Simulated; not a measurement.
# Sb2Pt: from the start to rest

Wanted: the geometry at rest of Sb2Pt (a database entry, slightly rescaled), relaxing cell and atoms, and its electronic structure there.

Computed, not measured: unnamed code, DFT, r2SCAN, no spin polarisation, plane waves, PAW.

### 1 The system as given

The structure is cubic, space group Pa-3 (No. 205). Conventional cell: a = 6.373 Å, b = 6.373 Å, c = 6.373 Å, α = 90.00°, β = 90.00°, γ = 90.00°. Pt (site symmetry -3) is surrounded by 6 Sb at 2.64 Å. Sb (site symmetry 3) is surrounded by 3 Pt at 2.64 Å and 1 Sb at 2.75 Å.

Its coordinates follow in the input file.

The first density is read from a saved solution for the starting cell.

### 2 Relaxing

input.yaml

```yaml
crystal:
  lattice:
    - [6.37325642, 0.0, 0.0]
    - [0.0, 6.37325642, 0.0]
    - [0.0, 0.0, 6.37325642]
  atoms:
    - { symbol: Pt, position: [0.0, 0.0, 0.0] }
    - { symbol: Pt, position: [0.5, 0.0, 0.5] }
    - { symbol: Pt, position: [0.5, 0.5, 0.0] }
    - { symbol: Pt, position: [0.0, 0.5, 0.5] }
    - { symbol: Sb, position: [0.3753, 0.3753, 0.3753] }
    - { symbol: Sb, position: [0.1247, 0.6247, 0.8753] }
    - { symbol: Sb, position: [0.8753, 0.1247, 0.6247] }
    - { symbol: Sb, position: [0.6247, 0.8753, 0.1247] }
    - { symbol: Sb, position: [0.6247, 0.6247, 0.6247] }
    - { symbol: Sb, position: [0.8753, 0.3753, 0.1247] }
    - { symbol: Sb, position: [0.1247, 0.8753, 0.3753] }
    - { symbol: Sb, position: [0.3753, 0.1247, 0.8753] }
  symmetry: { tolerance: 0.0003 }
kpoints:
  mp_grid: { grid: [4, 4, 4], shift: [0, 0, 0] }
magnetization:
  spin_polarized: false
scf:
  occupations: { method: methfessel_paxton, width: 0.0583 }
  lower_state_search: "off"
hamiltonian:
  pseudopotentials: { kind: paw }
  xc: r2scan
basis:
  ecutwfc: 500
  fft_grid_basis: typed
relax:
  max_steps: 80
  cell: { p_target: 0.0 }
output:
  forces: true
  stress: true
  eigenvalues: true
  bader: true
  populations: true
  elf: true
  write_potential: true
  volumetric_format: npy
  dos:
    e_range: [-12, 8]
    de: 0.05
    projected: { site_lists: { Pt: [Pt], Sb: [Sb] } }
  write_density: true
checkpoint:
  read: saved_state
```

On the command line:

```sh
> dft run input.yaml --threads 2 --pin off --max-ram 3584MiB --backend cpu --events-out ev --progress --plain --runs-dir out
```

**Question.** What will these runs give? Wanted: moves; energy gained; largest move; cell; volume; pressure at the end; character; Bader charges.

**Answer**, as computed:

| quantity | value |
| --- | --- |
| moves | 3 |
| energy gained | 33.1 meV/atom |
| largest move | 0.00 Å |
| space group (0.01 Å), before / after | Pa-3 / Pa-3 |
| cell | a = 6.506 Å, b = 6.506 Å, c = 6.506 Å, α = 90.00°, β = 90.00°, γ = 90.00° |
| volume | 22.95 Å³/atom (+6.4 %) |
| pressure at the end | 0.02 GPa |
| formation energy (elements from separate runs) | -0.53 eV/atom |
| character | not settled: levels touch at the Fermi level |
| Bader charges | Pt -0.88, Sb +0.44 e |

In words: The volume grew by 6.4 %, and the atoms end where they began within the cell; the energy fell by 33.1 meV per atom. With 24 symmetry operations imposed, the end may be a saddle point towards distortions that break them. Counted by bands, filled and empty levels lie -0.01 eV apart on this mesh, so the states at the Fermi level come from bands that touch or from narrow, localised levels; whether the cell conducts is not settled here. Set against separate runs on the elements (Pt fcc, Sb A7 rhombohedral), it forms at -0.53 eV per atom, so it holds against falling apart into elements. Sb loses most charge (+0.44 e on average) and Pt gains most (-0.88 e).

Against the measured gap of Sb2Pt, 0.11 eV (a printed reference work, data compilation), the calculated 0.00 eV is off by -0.11 eV. The calculation is for zero temperature, without spin-orbit coupling, at a pressure of 0.0 GPa, and reads a Kohn-Sham gap on the points sampled.

**Sources of the measured values.**

A printed reference work, data compilation reports, for a bulk crystal of Sb2Pt: band gap 0.11 eV.

Time and hardware: the run behind this (12 atoms in its input) needed 5.7 min (wall time) on 2 threads of Arm Neoverse N1, with a peak memory of 1.4 GiB. The host was shared, so the time is rough. The program was a development build.
